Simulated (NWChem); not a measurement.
# GeH3Cl (chlorogermane): levels of theory compared

We compute a comparison of 6 runs (BLYP/def2-TZVP, B3LYP/def2-TZVP, PBE0/def2-TZVP, TPSS/def2-TZVP, r2SCAN/def2-TZVP, revPBE/def2-TZVP) of GeH3Cl (chlorogermane). 

Program for the calculation: NWChem 7.3.0.

**What is known from experiment.**

The values here refer to the free GeH₃Cl molecule, a symmetric top of C₃ᵥ symmetry, and all are compiled values from reference works. The Ge–Cl bond length is 2.150 Å, from infrared and microwave spectroscopy of the gas [3]. The total electric dipole moment in the gas phase is 2.13 ± 0.02 D [2].

Vibrational spectroscopy of the gas gives all six fundamentals, three of species a₁ and three doubly degenerate ones of species e. The Ge–H stretches lie at 2121 cm⁻¹ (ν₁, a₁) and 2129.1 cm⁻¹ (ν₄, e) [1]. The GeH₃ deformations follow at 848 cm⁻¹ (ν₂, a₁) and 874.7 cm⁻¹ (ν₅, e), and the GeH₃ rock at 603.9 cm⁻¹ (ν₆, e) [1]. The lowest fundamental, mainly the Ge–Cl stretch, is at 423 cm⁻¹ (ν₃, a₁) [1]. The two Ge–H stretches are thus only about 8 cm⁻¹ apart, with the degenerate one higher, while the two deformations differ by about 27 cm⁻¹ in the same order.

These are observed fundamentals, and anharmonicity places the two Ge–H stretches some tens of cm⁻¹ below the corresponding harmonic frequencies, with much smaller effects expected for the Ge–Cl stretch. The compiled values suit a general check of a calculation better than a fine test.

Sources

[1] a printed reference work, on vibrational frequencies of small polyatomic molecules
[2] a printed reference work, on gas-phase electric dipole moments of inorganic molecules
[3] a printed reference work, on gas-phase molecular structures, bond lengths and angles

The runs below aren't set against these values.

## (1) Starting point

GeH3Cl has 5 atoms, charge 0, and is taken as a singlet. SMILES: `[Cl][GeH3]`. The coordinates come from a PBE0-D4/def2-TZVP relaxation.

Bond lengths: Cl1–Ge2 2.155 Å, Ge2–H3 1.532 Å, Ge2–H4 1.532 Å, Ge2–H5 1.532 Å. Angles: Cl1–Ge2–H3 107.1°, Cl1–Ge2–H4 107.1°, Cl1–Ge2–H5 107.1°, H3–Ge2–H4 111.7°, H3–Ge2–H5 111.7°, H4–Ge2–H5 111.7°.

## (2) Energy and gradient at BLYP/def2-TZVP (run 1)

mol.nw

```
start mol
title "ClGeH3 BLYP"
memory 2200 mb
geometry noautosym nocenter noautoz
  Cl    -1.875800    -0.025100     0.641300
  Ge     0.161800    -0.013900    -0.060600
  H      0.160400     0.656200    -1.438100
  H      0.619000    -1.473700    -0.140600
  H      0.984500     0.782900     0.956700
end
basis "ao basis" spherical bse
  Cl library def2-TZVP
  Ge library def2-TZVP
  H library def2-TZVP
end
dft
  xc becke88 lyp
  mult 1
  grid fine
  convergence energy 1e-08
  iterations 100
  mulliken
  print low
end
task dft gradient
```

The run is started by

```bash
$ nwchem mol.nw > mol.out
```

Output:

```text
[...]
 d= 0,ls=0.0,diis     1  -2539.0403187300 -2.72D+03  8.00D-03  1.34D+00     4.1
[...]
 d= 0,ls=0.0,diis    10  -2539.0931659549 -2.23D-09  3.60D-07  4.07D-09    29.9
         Total DFT energy =    -2539.093165954873
      One electron energy =    -3882.971565590989
           Coulomb energy =     1275.922430175427
    Exchange-Corr. energy =     -108.437865236928
 Nuclear repulsion energy =      176.393834697617
[...]
      Total Density - Mulliken Population Analysis
     ---------------------------------------------
    Atom       Charge   Shell Charges
 -----------   ------   -------------------------------------------------------
    1 Cl  17    17.29   2.01  0.43  1.53  1.17  0.79  4.19  1.66  1.16  2.75  1.57  0.01  0.02  0.00
    2 Ge  32    31.68   2.00  2.00  1.17  0.78  0.96  0.45  5.98  4.46  1.54  1.45  0.67  8.82  1.10  0.16  0.11  0.03
    3 H    1     1.01   0.25  0.52  0.23  0.01
    4 H    1     1.01   0.25  0.52  0.23  0.01
    5 H    1     1.01   0.25  0.52  0.23  0.01
[...]
                         DFT ENERGY GRADIENTS
    atom               coordinates                        gradient
                 x          y          z           x          y          z
   1 Cl     -3.544748  -0.047432   1.211881    0.012199   0.000068  -0.004199
   2 Ge      0.305758  -0.026267  -0.114517   -0.007473  -0.000057   0.002558
   3 H       0.303112   1.240038  -2.717615   -0.000452  -0.001760   0.003776
   4 H       1.169740  -2.784889  -0.265695   -0.001659   0.003841   0.000372
   5 H       1.860435   1.479466   1.807901   -0.002614  -0.002091  -0.002507
 Task  times  cpu:       41.6s     wall:       41.6s
 Total times  cpu:       41.6s     wall:       41.6s
```

Wall time 42 s (1 thread of Intel Xeon Platinum 8375C at 2.90GHz (Ice Lake), shared host); peak memory 0.14 GiB.

## (3) Energy and forces at B3LYP/def2-TZVP (run 2)

clgeh3.nw

```
start clgeh3
title "ClGeH3 B3LYP"
memory 2200 mb
charge 0

geometry units angstrom noautosym nocenter noautoz
  Cl   -1.875800   -0.025100    0.641300
  Ge    0.161800   -0.013900   -0.060600
  H     0.160400    0.656200   -1.438100
  H     0.619000   -1.473700   -0.140600
  H     0.984500    0.782900    0.956700
end

basis spherical bse
  * library def2-TZVP
end

dft
  xc b3lyp
  grid fine
  convergence energy 1e-08
  iterations 100
  mulliken
end

task dft gradient
```

The run is started by

```bash
$ nwchem clgeh3.nw > clgeh3.out
```

Output:

```text
[...]
          Wavefunction type:  closed shell.
          No. of atoms     :     5
          No. of electrons :    52
[...]
          Charge           :     0
          Spin multiplicity:     1
[...]
          AO basis - number of functions:   103
[...]
              XC Information
              --------------
                         B3LYP Method XC Potential
                     Hartree-Fock (Exact) Exchange  0.200
                        Slater Exchange Functional  0.800 local
                    Becke 1988 Exchange Functional  0.720 non-local
              Lee-Yang-Parr Correlation Functional  0.810
                  VWN I RPA Correlation Functional  0.190 local
[...]
 d= 0,ls=0.0,diis     1  -2539.0738826791 -2.72D+03  6.27D-03  9.21D-01     4.2
[...]
 d= 0,ls=0.0,diis     8  -2539.1156335973  4.62D-10  2.84D-06  2.25D-07    24.3
         Total DFT energy =    -2539.115633597324
      One electron energy =    -3883.449429836806
           Coulomb energy =     1276.438582293574
    Exchange-Corr. energy =     -108.498620751708
 Nuclear repulsion energy =      176.393834697617
[...]
      Total Density - Mulliken Population Analysis
     ---------------------------------------------
    Atom       Charge   Shell Charges
 -----------   ------   -------------------------------------------------------
    1 Cl  17    17.31   2.01  0.43  1.52  1.15  0.81  4.19  1.67  1.15  2.79  1.56  0.01  0.02  0.00
    2 Ge  32    31.70   2.00  2.00  1.17  0.79  0.93  0.46  5.98  4.46  1.55  1.45  0.69  8.84  1.10  0.14  0.12  0.03
    3 H    1     1.00   0.24  0.54  0.21  0.01
    4 H    1     1.00   0.24  0.54  0.21  0.01
    5 H    1     1.00   0.24  0.54  0.21  0.01
[...]
  wavefunction    = closed shell
                         DFT ENERGY GRADIENTS
    atom               coordinates                        gradient
                 x          y          z           x          y          z
   1 Cl     -3.544748  -0.047432   1.211881    0.006208   0.000035  -0.002135
   2 Ge      0.305758  -0.026267  -0.114517   -0.004932  -0.000043   0.001682
   3 H       0.303112   1.240038  -2.717615   -0.000262  -0.000255   0.000618
   4 H       1.169740  -2.784889  -0.265695   -0.000440   0.000566   0.000126
   5 H       1.860435   1.479466   1.807901   -0.000575  -0.000303  -0.000291
[...]
```

Run time: 37 s. Hardware: 1 thread of Intel Xeon Platinum 8375C at 2.90GHz (Ice Lake), shared host; peak memory 0.14 GiB.

Run 3 isn't shown in full; the table further down has it.

## (4) Energy and gradient at TPSS/def2-TZVP (run 4)

job.nw

```
start job
title "ClGeH3"
memory 2200 mb
charge 0

geometry noautosym nocenter noautoz
 Cl   -1.875800   -0.025100    0.641300
 Ge    0.161800   -0.013900   -0.060600
 H     0.160400    0.656200   -1.438100
 H     0.619000   -1.473700   -0.140600
 H     0.984500    0.782900    0.956700
end

basis spherical bse
 * library def2-TZVP
end

dft
 xc xtpss03 ctpss03
 grid fine
 convergence energy 1e-08
 maxiter 100
 mulliken
end

task dft gradient
```

The run is started by

```bash
$ nwchem job.nw > job.out
```

Output:

```text
[...]
          Wavefunction type:  closed shell.
          No. of atoms     :     5
          No. of electrons :    52
[...]
          Charge           :     0
          Spin multiplicity:     1
[...]
          AO basis - number of functions:   103
[...]
              XC Information
              --------------
                  TPSS metaGGA Exchange Functional  1.000
             TPSS03 metaGGA Correlation Functional  1.000
[...]
 d= 0,ls=0.0,diis     1  -2539.0037340910 -2.72D+03  7.28D-03  7.92D-01     4.5
[...]
 d= 0,ls=0.0,diis    10  -2539.0484183278 -7.13D-10  2.04D-07  1.26D-09    33.2
         Total DFT energy =    -2539.048418327789
      One electron energy =    -3883.041399935536
           Coulomb energy =     1276.004371008015
    Exchange-Corr. energy =     -108.405224097884
 Nuclear repulsion energy =      176.393834697617
[...]
      Total Density - Mulliken Population Analysis
     ---------------------------------------------
    Atom       Charge   Shell Charges
 -----------   ------   -------------------------------------------------------
    1 Cl  17    17.32   2.01  0.43  1.52  1.13  0.85  4.19  1.67  1.13  2.84  1.52  0.01  0.02  0.00
    2 Ge  32    31.70   2.00  2.00  1.17  0.79  0.92  0.48  5.98  4.45  1.55  1.46  0.68  8.82  1.09  0.17  0.11  0.03
    3 H    1     0.99   0.24  0.57  0.18  0.01
    4 H    1     0.99   0.24  0.57  0.18  0.01
    5 H    1     0.99   0.24  0.57  0.18  0.01
[...]
  wavefunction    = closed shell
                         DFT ENERGY GRADIENTS
    atom               coordinates                        gradient
                 x          y          z           x          y          z
   1 Cl     -3.544748  -0.047432   1.211881    0.004277   0.000024  -0.001470
   2 Ge      0.305758  -0.026267  -0.114517   -0.003197  -0.000033   0.001085
   3 H       0.303112   1.240038  -2.717615   -0.000227  -0.000207   0.000506
   4 H       1.169740  -2.784889  -0.265695   -0.000373   0.000460   0.000108
   5 H       1.860435   1.479466   1.807901   -0.000480  -0.000244  -0.000229
[...]
```

Run time: 47 s. Hardware: 1 thread of Intel Xeon Platinum 8375C at 2.90GHz (Ice Lake), shared host; peak memory 0.14 GiB.

Run 5 isn't shown in full; the table further down has it.

## (5) Energy and forces at revPBE/def2-TZVP (run 6)

a.nw

```
start a
title "ClGeH3 revPBE"
memory stack 880 mb heap 220 mb global 1100 mb

geometry units au noautosym nocenter noautoz
   Cl    -3.54474826    -0.04743213     1.21188136
   Ge     0.30575769    -0.02626719    -0.11451740
   H      0.30311207     1.24003828    -2.71761514
   H      1.16974047    -2.78488939    -0.26569549
   H      1.86043537     1.47946658     1.80790098
end

basis spherical bse
   Cl library def2-TZVP
   Ge library def2-TZVP
   H library def2-TZVP
end

dft
   xc revpbe cpbe96
   grid fine
   convergence energy 1e-08
   maxiter 100
   mulliken
end

task dft gradient
```

The run is started by

```bash
$ nwchem a.nw > a.out
```

Output:

```text
[...]
          Wavefunction type:  closed shell.
          No. of atoms     :     5
          No. of electrons :    52
[...]
          Charge           :     0
          Spin multiplicity:     1
[...]
          AO basis - number of functions:   103
[...]
              XC Information
              --------------
                        RevPBE Exchange Functional  1.000
            Perdew 1991 LDA Correlation Functional  1.000 local
           PerdewBurkeErnz. Correlation Functional  1.000 non-local
[...]
 d= 0,ls=0.0,diis     1  -2538.7560722455 -2.72D+03  7.68D-03  1.16D+00     4.2
[...]
 d= 0,ls=0.0,diis    10  -2538.8033661955 -1.36D-09  2.86D-07  2.78D-09    30.1
         Total DFT energy =    -2538.803366195510
      One electron energy =    -3883.226879121638
           Coulomb energy =     1276.189417277442
    Exchange-Corr. energy =     -108.159726505689
 Nuclear repulsion energy =      176.393822154376
[...]
      Total Density - Mulliken Population Analysis
     ---------------------------------------------
    Atom       Charge   Shell Charges
 -----------   ------   -------------------------------------------------------
    1 Cl  17    17.31   2.01  0.43  1.52  1.14  0.83  4.19  1.66  1.12  2.85  1.51  0.01  0.02  0.00
    2 Ge  32    31.71   2.00  2.00  1.17  0.79  0.94  0.48  5.98  4.46  1.54  1.46  0.68  8.83  1.08  0.18  0.11  0.03
    3 H    1     0.99   0.24  0.54  0.20  0.01
    4 H    1     0.99   0.24  0.54  0.20  0.01
    5 H    1     0.99   0.24  0.54  0.20  0.01
[...]
  wavefunction    = closed shell
                         DFT ENERGY GRADIENTS
    atom               coordinates                        gradient
                 x          y          z           x          y          z
   1 Cl     -3.544748  -0.047432   1.211881    0.008477   0.000047  -0.002917
   2 Ge      0.305758  -0.026267  -0.114517   -0.003667  -0.000036   0.001247
   3 H       0.303112   1.240038  -2.717615   -0.000333  -0.001991   0.004210
   4 H       1.169740  -2.784889  -0.265695   -0.001698   0.004345   0.000358
   5 H       1.860435   1.479467   1.807901   -0.002779  -0.002365  -0.002898
[...]
```

Wall time 42 s (1 thread of Intel Xeon Platinum 8375C at 2.90GHz (Ice Lake), shared host); peak memory 0.14 GiB.

## (6) All runs side by side

| run | level | energy (Eh) | largest force (eV/Å) | wall time |
| --- | --- | --- | --- | --- |
| 1 | BLYP/def2-TZVP | -2539.093166 | 0.663 | 42 s |
| 2 | B3LYP/def2-TZVP | -2539.115634 | 0.338 | 37 s |
| 3 | PBE0/def2-TZVP | -2538.633187 | 0.004 | 37 s |
| 4 | TPSS/def2-TZVP | -2539.048418 | 0.233 | 47 s |
| 5 | r2SCAN/def2-TZVP | -2539.007995 | 0.059 | 47 s |
| 6 | revPBE/def2-TZVP | -2538.803366 | 0.461 | 42 s |

## (7) Results

| quantity | value |
| --- | --- |
| run 6: total energy | -2538.80337 Eh |
| run 6: dipole moment | 1.83 D |
| run 6: HOMO energy | -7.36 eV |
| run 6: LUMO energy | -1.09 eV |
| run 6: HOMO–LUMO gap | 6.26 eV |
| run 6: largest force on an atom | 0.461 eV/Å |

**Reading.** Over runs 2, 3, 4, 5, 6 the dipole moment (its size) runs from 1.83 D (revPBE/def2-TZVP) to 1.97 D (PBE0/def2-TZVP). Over runs 2, 3, 4, 5, 6 the HOMO–LUMO gap runs from 6.26 eV (revPBE/def2-TZVP) to 8.50 eV (PBE0/def2-TZVP). Totals of different functionals can't be ranked against each other. All runs together took 4.2 min, the longest 47 s.
